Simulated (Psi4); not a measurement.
**SiH3 (silyl radical): UCCSD/6-311G(d,p) (sfX2C)**

Aim: the vertical electron affinity of SiH3 (silyl radical) at UCCSD/6-311G** (sfX2C), from 2 runs. 

The calculation is run with Psi4 1.11.

6 further runs of the same task are left out: 4 that didn't finish, 2 set aside as unsound or not needed.

**Experimental background.**

The silyl radical is a pyramid of $C_{3v}$ symmetry with three Si–H bonds and an unpaired electron in a silicon orbital of mixed 3s and 3p character; the values below are compiled ones from reference works. The 3p part of that orbital appears in ESR of the radical isolated in krypton, where the $^{29}\mathrm{Si}$ anisotropic coupling constant $B$ has a magnitude of $24$ G [5]. The isotropic $^{1}\mathrm{H}$ coupling of the matrix-trapped radical is $8.1$ G [6]. In krypton the radical rotates, and the observed $g_\perp = 2.005$ and $g_\parallel = 2.007$ [5] are motional averages, not the principal values of a fixed molecule.

The pyramid inverts through a planar form, and its umbrella mode $\nu_2$ ($A_1$) lies at $727.9\ \mathrm{cm^{-1}}$ in the gas [4]. This is an anharmonic interval in a double-well potential, so a harmonic frequency computed at the pyramidal minimum should lie above it.

For the energy of the bonds, the enthalpy of formation of the gas at $298$ K is given as $205.4 \pm 13$ kJ/mol [1] and as $200.4 \pm 2.5$ kJ/mol [2], which agree within their uncertainties. The $\mathrm{H_2Si{-}H}$ dissociation energy is listed as $268$ kJ/mol [3], which is low against the usual value of about $290$ kJ/mol and is doubtful as a benchmark. Adding an electron to the half-filled orbital releases $1.406$ eV, the electron affinity [3].

Sources

[1] a printed reference work, on heats of formation of free radicals
[2] a printed reference work, on enthalpies of formation of free radicals
[3] a printed reference work, on structure and properties of AH3 type molecules
[4] a printed reference work, on vibrational frequencies of pyramidal XH3 molecules
[5] a printed reference work, on ESR of matrix-isolated Group IV hydride radicals
[6] a printed reference work, on EPR hyperfine couplings of small inorganic radicals

The runs below aren't set against these values.

## (1) The system as given

SiH3: 4 atoms, total charge 0, spin state doublet. SMILES: `[SiH3]`. The coordinates come from a GFN2-xTB relaxation.

Bond lengths: Si1–H2 1.449 Å, Si1–H3 1.449 Å, Si1–H4 1.448 Å. Angles: H2–Si1–H3 115.4°, H2–Si1–H4 115.4°, H3–Si1–H4 115.3°.

## (2) A single-point energy at UCCSD/6-311G(d,p) (sfX2C)

Contents of h3si.in:

```
memory 1600 mb

molecule m {
  0 2
  Si
  H 1 1.44856
  H 1 1.448505 2 115.41497
  H 1 1.448248 3 115.32937 2 -138.56431
  units angstrom
  no_reorient
  no_com
}

set {
  basis        6-311G**
  reference    uhf
  scf_type     pk
  freeze_core  true
  relativistic x2c
}

E, wfn = energy('ccsd', return_wfn=True)
```

Launch:

```
$ psi4 -n 1 h3si.in h3si.out
```

h3si.out:

```text
[...]
  Running in c1 symmetry.
[...]
  Nuclear repulsion =   15.992866709960412
[...]
  Multiplicity = 2
[...]
  Nalpha       = 9
  Nbeta        = 8
[...]
    Number of basis functions: 44
[...]
    WARNING: The X2C and Dirac Hamiltonians have substatially different eigenvalues!
             This is probably caused by the recontraction of the basis set.
[...]
   @UHF iter   1:  -291.16754358947611   -4.94943e-01   4.61466e-03 DIIS/ADIIS
[...]
   @UHF iter  12:  -291.18930840719372   -1.70530e-13   1.97630e-09 DIIS
[...]
   @S^2 Observed:                7.565341497E-01
[...]
    Orbital Energies [Eh]
    ---------------------
    Alpha Occupied:
       1A    -68.915545     2A     -6.154588     3A     -4.241834
       4A     -4.231206     5A     -4.231202     6A     -0.738499
       7A     -0.501261     8A     -0.501186     9A     -0.314183
    Alpha Virtual:
      10A      0.138773    11A      0.138862    12A      0.146916
      13A      0.251971    14A      0.263570    15A      0.263589
      16A      0.331121    17A      0.518512    18A      0.518727
      19A      0.601060    20A      0.735725    21A      0.735773
      22A      0.921048    23A      1.067024    24A      1.067386
      25A      1.330562    26A      1.336881    27A      1.336897
[...]
  @UHF Final Energy:  -291.18930840719372
   => Energetics <=
    Nuclear Repulsion Energy =             15.9928667099604116
    One-Electron Energy =                -435.1211341825371051
    Two-Electron Energy =                 127.9389590653829600
    Total Energy =                       -291.1893084071937210
  UHF NO Occupations:
  HONO-2 :    7  A 1.9996004
  HONO-1 :    8  A 1.9975322
[...]
 Multipole Moments:
 ------------------------------------------------------------------------------------
     Multipole            Electronic (a.u.)      Nuclear  (a.u.)        Total (a.u.)
 ------------------------------------------------------------------------------------
 L = 1.  Multiply by 2.5417464519 to convert [e a0] to [Debye]
 Dipole X            :         -0.7249665            0.7322924            0.0073259
 Dipole Y            :         -0.2738886            0.2768610            0.0029724
 Dipole Z            :         -0.1723371            0.1744914            0.0021542
 Magnitude           :                                                    0.0081942
[...]
      * MP2 total energy                      = -291.285864629665980
[...]
      * CCSD total energy                     = -291.310435115502798
[...]
```

It took 6.3 s on 1 thread of Intel Xeon Platinum 8259CL at 2.50GHz (Skylake/Cascade Lake), shared host; peak memory 0.21 GiB.

## (3) The singlet anion

Contents of h3si.sdf:

```

     RDKit          3D

  4  3  0  0  0  0  0  0  0  0999 V2000
    0.2066   -0.0189   -0.1151 Si  0  0  0  0  0  3  0  0  0  0  0  0
    0.5871    0.6618    1.1056 H   0  0  0  0  0  0  0  0  0  0  0  0
   -0.1950   -1.4016    0.0434 H   0  0  0  0  0  0  0  0  0  0  0  0
   -0.5987    0.7587   -1.0339 H   0  0  0  0  0  0  0  0  0  0  0  0
  2  1  1  0
  3  1  1  0
  4  1  1  0
M  CHG  1   1  -1
M  END
$$$$
```

Contents of run.py:

```python
import psi4
from rdkit import Chem

psi4.set_memory(1600000000)
psi4.set_num_threads(1)
psi4.core.set_output_file('output.dat', False)

rd = Chem.SDMolSupplier('h3si.sdf', removeHs=False, sanitize=False)[0]
xyz = rd.GetConformer().GetPositions()
atoms = '\n'.join(f'{a.GetSymbol()} {x:.4f} {y:.4f} {z:.4f}' for a, (x, y, z) in zip(rd.GetAtoms(), xyz))
molecule = psi4.geometry('-1 1\n' + atoms + '\nno_reorient\nno_com')

psi4.set_options({
    'reference': 'uhf',
    'scf_type': 'pk',
    'freeze_core': True,
    'relativistic': 'x2c',
})

e = psi4.energy("ccsd/6-311G**")
print('E =', round(e, 9))
```

Launch:

```
$ python run.py
```

output.dat:

```text
[...]
  Running in c1 symmetry.
[...]
  Nuclear repulsion =   15.992931315615019
[...]
  Multiplicity = 1
[...]
  Nalpha       = 9
  Nbeta        = 9
[...]
    Number of basis functions: 44
[...]
    WARNING: The X2C and Dirac Hamiltonians have substatially different eigenvalues!
             This is probably caused by the recontraction of the basis set.
[...]
   @UHF iter   1:  -291.10516624425838   -4.32559e-01   6.70701e-03 ADIIS/DIIS
[...]
   @UHF iter  11:  -291.16310332095208   -4.54747e-13   2.03016e-09 DIIS
[...]
   @S^2 Observed:                1.065814104E-14
[...]
    Orbital Energies [Eh]
    ---------------------
    Alpha Occupied:
       1A    -68.642511     2A     -5.881216     3A     -3.960822
       4A     -3.960819     5A     -3.960118     6A     -0.472375
       7A     -0.264187     8A     -0.264108     9A     -0.003013
    Alpha Virtual:
      10A      0.339499    11A      0.339577    12A      0.355158
      13A      0.469324    14A      0.469342    15A      0.482278
      16A      0.564394    17A      0.746007    18A      0.746257
      19A      0.838318    20A      1.018105    21A      1.018167
      22A      1.210578    23A      1.309685    24A      1.310052
      25A      1.594856    26A      1.594879    27A      1.613909
[...]
  @UHF Final Energy:  -291.16310332095208
   => Energetics <=
    Nuclear Repulsion Energy =             15.9929313156150190
    One-Electron Energy =                -439.4937301746131766
    Two-Electron Energy =                 132.3376955380461197
    Total Energy =                       -291.1631033209520183
  UHF NO Occupations:
  HONO-2 :    7  A 2.0000000
  HONO-1 :    8  A 2.0000000
[...]
 Multipole Moments:
 ------------------------------------------------------------------------------------
     Multipole            Electronic (a.u.)      Nuclear  (a.u.)        Total (a.u.)
 ------------------------------------------------------------------------------------
 L = 1.  Multiply by 2.5417464519 to convert [e a0] to [Debye]
 Dipole X            :         -5.8104658            5.0754264           -0.7350394
 Dipole Y            :          0.5316944           -0.4643057            0.0673887
 Dipole Z            :          3.2379187           -2.8275972            0.4103215
 Magnitude           :                                                    0.8445045
[...]
      * MP2 total energy                      = -291.281257670760056
[...]
      * CCSD total energy                     = -291.307138587771590
```

The script printed:

```text
E = -291.307138588
```

It took 6.3 s on 1 thread of Intel Xeon Platinum 8259CL at 2.50GHz (Skylake/Cascade Lake), shared host; peak memory 0.25 GiB.

## (4) What came out

Level: UCCSD/6-311G** (sfX2C), 5 core orbitals frozen.

| quantity | value |
| --- | --- |
| doublet SiH3: total energy | -291.31044 Eh |
| doublet SiH3: HOMO energy (Hartree–Fock orbitals) (highest over α and β) | -8.55 eV |
| doublet SiH3: LUMO energy (Hartree–Fock orbitals) (lowest over α and β) | 1.28 eV |
| doublet SiH3: correlation energy (5 core orbitals frozen) | -121.1 mEh |
| doublet SiH3: ⟨S²⟩ of the reference determinant | 0.757 |
| doublet SiH3: T1 diagnostic | 0.015 |
| singlet anion: total energy | -291.30714 Eh |
| singlet anion: HOMO energy (Hartree–Fock orbitals) | -0.08 eV |
| singlet anion: LUMO energy (Hartree–Fock orbitals) | 9.24 eV |
| singlet anion: HOMO–LUMO gap (to an unbound level, set by the basis) | 9.32 eV |
| singlet anion: correlation energy (5 core orbitals frozen) | -144.0 mEh |
| singlet anion: T1 diagnostic | 0.015 |
| vertical electron affinity (to the singlet anion) | -0.090 eV |

**Reading.** The anion lies 0.09 eV (2.1 kcal/mol) above the neutral: the electron isn't bound at this level, and such a value depends on the basis. Without diffuse functions anions come out too high.
